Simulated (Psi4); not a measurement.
**NClO (nitrosyl chloride) at B2PLYP/cc-pVTZ (density fitting for correlation)**

What is the vertical ionisation energy of NClO (nitrosyl chloride) at B2PLYP/cc-pVTZ (density fitting for correlation)? 

The results are computed with Psi4 1.11.

3 further runs of the same task are left out: 1 that didn't finish, 2 set aside as unsound or not needed.

**What is known from experiment.**

Nitrosyl chloride is a bent triatomic molecule in which nitrogen is the central atom, bonded to oxygen and to chlorine. The properties below refer to the gas and are compiled values from reference works.

The Cl–N–O angle is 113.3° in the r0 structure, which is an effective geometry for the ground vibrational level [6]. The rotational constants of that level are A0 = 2.849 cm⁻¹, B0 = 0.191 cm⁻¹ and C0 = 0.179 cm⁻¹ [6]. Since B0 and C0 differ by only 0.012 cm⁻¹ while A0 is some fifteen times larger, the molecule is a near-prolate asymmetric top. Its total dipole moment is 1.9 D [5], and its first ionisation energy is 10.87 ± 0.01 eV [4].

The enthalpy of formation of the gas from the elements is 51.71 kJ/mol at 298.15 K [1]; a second work lists the standard value as 51.7 kJ/mol [3]. For the ideal gas at 0 K it is 12.83 ± 0.2 kcal/mol [2], or about 54 kJ/mol. The difference of about 2 kJ/mol between the two temperatures is in line with the heat contents involved, as the elements together take up slightly more heat on warming than the compound does. Zero-point motion makes the 0 K enthalpy higher, by roughly 0.7 kcal/mol, than the static energy difference between the molecule and its elements.

Sources

[1] a printed reference work, on standard thermodynamic data of inorganic substances
[2] a printed reference work, on enthalpies of formation of small gas molecules
[3] a printed reference work, on standard thermodynamic properties of inorganic substances
[4] a printed reference work, on gas-phase ionization energies and ion thermochemistry of chlorine compounds
[5] a printed reference work, on dielectric and surface properties of inorganic substances
[6] a printed reference work, on rotational constants and geometry of small molecules

This is context; the session makes no direct comparison.

## (1) The molecule

NClO has 3 atoms, charge 0, and is taken as a singlet. As SMILES, `O=NCl`. The coordinates come from a PBE0-D4/def2-TZVP relaxation.

Bond lengths: O1–N2 1.127 Å, N2–Cl3 1.944 Å. Angles: O1–N2–Cl3 113.9°.

## (2) A single-point energy at B2PLYP/cc-pVTZ (density fitting for correlation)

Contents of clno.json:

```json
{
  "schema_name": "qcschema_input",
  "schema_version": 1,
  "molecule": {
    "schema_name": "qcschema_molecule",
    "schema_version": 2,
    "symbols": ["O", "N", "Cl"],
    "geometry": [1.8898773, -0.63935104, 0.97109246, 0.09836024, -1.1329853, -0.06772778, -1.98823755, 1.77237413, -0.90336468],
    "molecular_charge": 0,
    "molecular_multiplicity": 1,
    "fix_symmetry": "c1",
    "fix_com": true,
    "fix_orientation": true
  },
  "driver": "energy",
  "model": {
    "method": "b2plyp",
    "basis": "cc-pVTZ"
  },
  "keywords": {
    "puream": true,
    "e_convergence": 1e-09,
    "d_convergence": 1e-08,
    "scf_type": "pk",
    "dft_radial_points": 99,
    "dft_spherical_points": 590,
    "num_frozen_docc": 7
  }
}
```

Launch:

```
$ psi4 --qcschema clno.json -n 1 --memory 1600MB
```

stdout:

```text
Psi4 1.11 release

   => Loading Basis Set <=

    Name: CC-PVTZ
    Role: ORBITAL
    Keyword: BASIS

         ---------------------------------------------------------
                                   SCF
                              RKS Reference
                        1 Threads,   1525 MiB Core
         ---------------------------------------------------------

  ==> Geometry <==

    Molecular point group: c1
    Full point group: C1

    Geometry (in Bohr), charge = 0, multiplicity = 1:

       Center              X                  Y                   Z               Mass
    ------------   -----------------  -----------------  -----------------  -----------------
         O            1.889877300000    -0.639351040000     0.971092460000    15.994914619570
         N            0.098360240000    -1.132985300000    -0.067727780000    14.003074004430
         CL          -1.988237550000     1.772374130000    -0.903364680000    34.968852682000

  Running in c1 symmetry.

  Rotational constants: A =      2.94110  B =      0.17050  C =      0.16116 [cm^-1]
  Rotational constants: A =  88171.90611  B =   5111.47915  C =   4831.39477 [MHz]
  Nuclear repulsion =   86.249462504847060

  Charge       = 0
  Multiplicity = 1
  Electrons    = 32
  Nalpha       = 16
  Nbeta        = 16

  ==> Algorithm <==

  SCF Algorithm Type is PK.
  DIIS enabled.
  MOM disabled.
  Fractional occupation disabled.
  Guess Type is SAD.
  Energy threshold   = 1.00e-09
  Density threshold  = 1.00e-08
  Integral threshold = 1.00e-12

  ==> Primary Basis <==

  Basis Set: CC-PVTZ
    Blend: CC-PVTZ
    Number of shells: 32
    Number of basis functions: 94
    Number of Cartesian functions: 109
    Spherical Harmonics?: true
    Max angular momentum: 3

  ==> DFT Potential <==

   => LibXC <=

    Version 7.1.2

   => Composite Functional: B2PLYP <=

    B2PLYP Double Hybrid Exchange-Correlation Functional

    Deriv               =              1
    GGA                 =           TRUE
    Meta                =          FALSE

    Exchange Hybrid     =           TRUE
    MP2 Hybrid          =           TRUE

   => Exchange Functionals <=

    0.4700     XC_GGA_X_B88

   => Exact (HF) Exchange <=

    0.5300               HF

   => Correlation Functionals <=

    0.7300     XC_GGA_C_LYP

   => MP2 Correlation <=

    0.2700       MP2

   => LibXC Density Thresholds  <==

    XC_GGA_C_LYP:  1.00E-14
    XC_GGA_X_B88:  1.00E-15

   => Molecular Quadrature <=

    Radial Scheme          =       TREUTLER
    Pruning Scheme         =           NONE
    Nuclear Scheme         =       TREUTLER

    Blocking Scheme        =         OCTREE
    BS radius alpha        =              1
    Pruning alpha          =              1
    Radial Points          =             99
    Spherical Points       =            590
    Total Points           =         164312
    Total Blocks           =           1262
    Max Points             =            256
    Max Functions          =             94
    Weights Tolerance      =       1.00E-15

  ==> Integral Setup <==

  Using in-core PK algorithm.
   Calculation information:
      Number of atoms:                   3
      Number of AO shells:              32
      Number of primitives:            112
      Number of atomic orbitals:       109
      Number of basis functions:        94

      Integral cutoff                 1.00e-12
      Number of threads:                 1

  Performing in-core PK
  Using 19940690 doubles for integral storage.
  We computed 139211 shell quartets total.
  Whereas there are 139656 unique shell quartets.

  ==> DiskJK: Disk-Based J/K Matrices <==

    J tasked:                  Yes
    K tasked:                  Yes
    wK tasked:                  No
    Memory [MiB]:              745
    Schwarz Cutoff:          1E-12

  Cached 100.0% of DFT collocation blocks in 0.390 [GiB].

  Minimum eigenvalue in the overlap matrix is 2.3350606426E-03.
  Reciprocal condition number of the overlap matrix is 5.5542375733E-04.
    Using symmetric orthogonalization.

  ==> Pre-Iterations <==

  SCF Guess: Superposition of Atomic Densities via on-the-fly atomic UHF (no occupation information).

   -------------------------
    Irrep   Nso     Nmo
   -------------------------
     A         94      94
   -------------------------
    Total      94      94
   -------------------------

  ==> Iterations <==

                        Total Energy        Delta E     RMS |[F,P]|

   @RKS iter SAD:  -589.26766651371383   -5.89268e+02   0.00000e+00
   @RKS iter   1:  -589.68773162584387   -4.20065e-01   3.68195e-03 ADIIS/DIIS
   @RKS iter   2:  -589.65374901491361    3.39826e-02   4.74280e-03 ADIIS/DIIS
   @RKS iter   3:  -589.73415682840118   -8.04078e-02   5.47724e-04 ADIIS/DIIS
   @RKS iter   4:  -589.73535285876051   -1.19603e-03   1.08646e-04 ADIIS/DIIS
   @RKS iter   5:  -589.73543685506979   -8.39963e-05   9.07815e-05 DIIS
   @RKS iter   6:  -589.73547938326794   -4.25282e-05   2.73702e-05 DIIS
   @RKS iter   7:  -589.73549108442478   -1.17012e-05   1.00910e-05 DIIS
   @RKS iter   8:  -589.73549336707197   -2.28265e-06   2.53486e-06 DIIS
   @RKS iter   9:  -589.73549340248360   -3.54116e-08   6.78127e-07 DIIS
   @RKS iter  10:  -589.73549340464024   -2.15664e-09   9.08716e-08 DIIS
   @RKS iter  11:  -589.73549340469458   -5.43423e-11   2.58483e-08 DIIS
   @RKS iter  12:  -589.73549340469935   -4.77485e-12   7.14965e-09 DIIS
  Energy and wave function converged.

  ==> Post-Iterations <==

   Electrons on quadrature grid:
      Ntotal   =   31.9999999104 ; deviation = -8.961e-08

    Orbital Energies [Eh]
    ---------------------

    Doubly Occupied:

       1A   -102.925580     2A    -19.911283     3A    -15.094002
       4A     -9.913987     5A     -7.553473     6A     -7.548489
       7A     -7.547683     8A     -1.474196     9A     -0.950558
      10A     -0.814902    11A     -0.657904    12A     -0.639992
      13A     -0.639286    14A     -0.380297    15A     -0.377125
      16A     -0.356693

    Virtual:

      17A     -0.067217    18A     -0.020458    19A      0.273281
      20A      0.374980    21A      0.403913    22A      0.417763
      23A      0.454881    24A      0.463454    25A      0.484057
      26A      0.497842    27A      0.539119    28A      0.539398
      29A      0.581957    30A      0.606688    31A      0.639210
      32A      0.675927    33A      0.702275    34A      0.779965
      35A      0.888448    36A      1.083048    37A      1.193580
      38A      1.195701    39A      1.310306    40A      1.439208
      41A      1.612385    42A      1.667854    43A      1.721229
      44A      2.014661    45A      2.034108    46A      2.055737
      47A      2.062204    48A      2.093009    49A      2.133375
      50A      2.157409    51A      2.223663    52A      2.224060
      53A      2.228083    54A      2.246375    55A      2.318818
      56A      2.356362    57A      2.357913    58A      2.369500
      59A      2.378927    60A      2.499141    61A      2.634818
      62A      2.960001    63A      3.127202    64A      3.524101
      65A      3.715688    66A      3.813899    67A      3.867187
      68A      3.931342    69A      4.012065    70A      4.082085
      71A      4.170067    72A      4.175933    73A      4.310930
      74A      4.456652    75A      4.614959    76A      4.636574
      77A      4.837133    78A      4.857110    79A      5.000162
      80A      5.162796    81A      5.203738    82A      5.256296
      83A      5.721268    84A      5.750067    85A      6.342804
      86A      6.353072    87A      6.555404    88A      6.598561
      89A      6.666272    90A      7.120185    91A      7.154492
      92A      7.296390    93A      7.449149    94A     14.427938

    Final Occupation by Irrep:
              A
    DOCC [    16 ]
    NA   [    16 ]
    NB   [    16 ]

  @RKS Final Energy:  -589.73549340469935

   => Energetics <=

    Nuclear Repulsion Energy =             86.2494625048470596
    One-Electron Energy =                -983.5166563845052679
    Two-Electron Energy =                 328.3348034299825144
    DFT Exchange-Correlation Energy =     -20.8031029550236966
    Empirical Dispersion Energy =           0.0000000000000000
    VV10 Nonlocal Energy =                  0.0000000000000000
    Total Energy =                       -589.7354934046994686

Computation Completed

Properties will be evaluated at   0.000000,   0.000000,   0.000000 [a0]

Properties computed using the SCF density matrix

 Multipole Moments:

 ------------------------------------------------------------------------------------
     Multipole            Electronic (a.u.)      Nuclear  (a.u.)        Total (a.u.)
 ------------------------------------------------------------------------------------

 L = 1.  Multiply by 2.5417464519 to convert [e a0] to [Debye]
 Dipole X            :         18.4851968          -17.9924983            0.4926985
 Dipole Y            :        -17.5724400           17.0846548           -0.4877852
 Dipole Z            :          8.2811894           -8.0625543            0.2186350
 Magnitude           :                                                    0.7269715

 ------------------------------------------------------------------------------------

	total time  =         11 seconds =       0.18 minutes

   => Loading Basis Set <=

    Name: (CC-PVTZ AUX)
    Role: RIFIT
    Keyword: DF_BASIS_MP2

	 --------------------------------------------------------
	                          DF-MP2
	      2nd-Order Density-Fitted Moller-Plesset Theory
	              RMP2 Wavefunction,   1 Threads

	 --------------------------------------------------------

   => Auxiliary Basis Set <=

  Basis Set: (CC-PVTZ AUX)
    Blend: CC-PVTZ-RI
    Number of shells: 78
    Number of basis functions: 284
    Number of Cartesian functions: 358
    Spherical Harmonics?: true
    Max angular momentum: 4

	 --------------------------------------------------------
	                 NBF =    94, NAUX =   284
	 --------------------------------------------------------
	   CLASS    FOCC     OCC    AOCC    AVIR     VIR    FVIR
	   PAIRS       7      16       9      78      78       0
	 --------------------------------------------------------

	-----------------------------------------------------------
	 ==================> DF-MP2 Energies <====================
	-----------------------------------------------------------
	 Reference Energy          =    -589.7354934046993549 [Eh]
	 Singles Energy            =      -0.0000000000000000 [Eh]
	 Same-Spin Energy          =      -0.2087479215514256 [Eh]
	 Opposite-Spin Energy      =      -0.5804725146283662 [Eh]
	 Correlation Energy        =      -0.7892204361797919 [Eh]
	 Total Energy              =    -590.5247138408791443 [Eh]
	-----------------------------------------------------------
	 ================> DF-SCS-MP2 Energies <==================
	-----------------------------------------------------------
	 SCS Same-Spin Scale       =       0.3333333333333333 [-]
	 SCS Opposite-Spin Scale   =       1.2000000000000000 [-]
	 SCS Same-Spin Energy      =      -0.0695826405171419 [Eh]
	 SCS Opposite-Spin Energy  =      -0.6965670175540395 [Eh]
	 SCS Correlation Energy    =      -0.7661496580711813 [Eh]
	 SCS Total Energy          =    -590.5016430627705404 [Eh]
	-----------------------------------------------------------

    B2PLYP Energy Summary
    ---------------------
    DFT Reference Energy                  =  -589.7354934046993549
    Scaled MP2 Correlation                =    -0.2130895177685438
    @Final double-hybrid DFT total energy =  -589.9485829224679492

	total time  =          0 seconds =       0.00 minutes

    Psi4 run time: 0:00:11.24
```

The result, in JSON:

```text
{
 "driver": "energy",
 "model": {
  "method": "b2plyp",
  "basis": "cc-pVTZ"
 },
 "success": true,
 "return_result": -589.948582922468,
 "properties": {
  "calcinfo_nbasis": 94,
  "calcinfo_nmo": 94,
  "calcinfo_nalpha": 16,
  "calcinfo_nbeta": 16,
  "calcinfo_natom": 3,
  "nuclear_repulsion_energy": 86.24946250484706,
  "return_energy": -589.948582922468,
  "scf_one_electron_energy": -983.5166563845053,
  "scf_two_electron_energy": 328.3348034299825,
  "scf_xc_energy": -20.803102955023697,
  "scf_dipole_moment": [0.49269852890333254, -0.4877852282499866, 0.21863504101086484],
  "scf_total_energy": -589.7354934046994,
  "scf_iterations": 12
 }
}
```

It took 13 s on 1 thread of Intel Xeon Platinum 8259CL at 2.50GHz (Skylake/Cascade Lake), shared host; peak memory 0.96 GiB.

(Continued in part 2 of 2.)
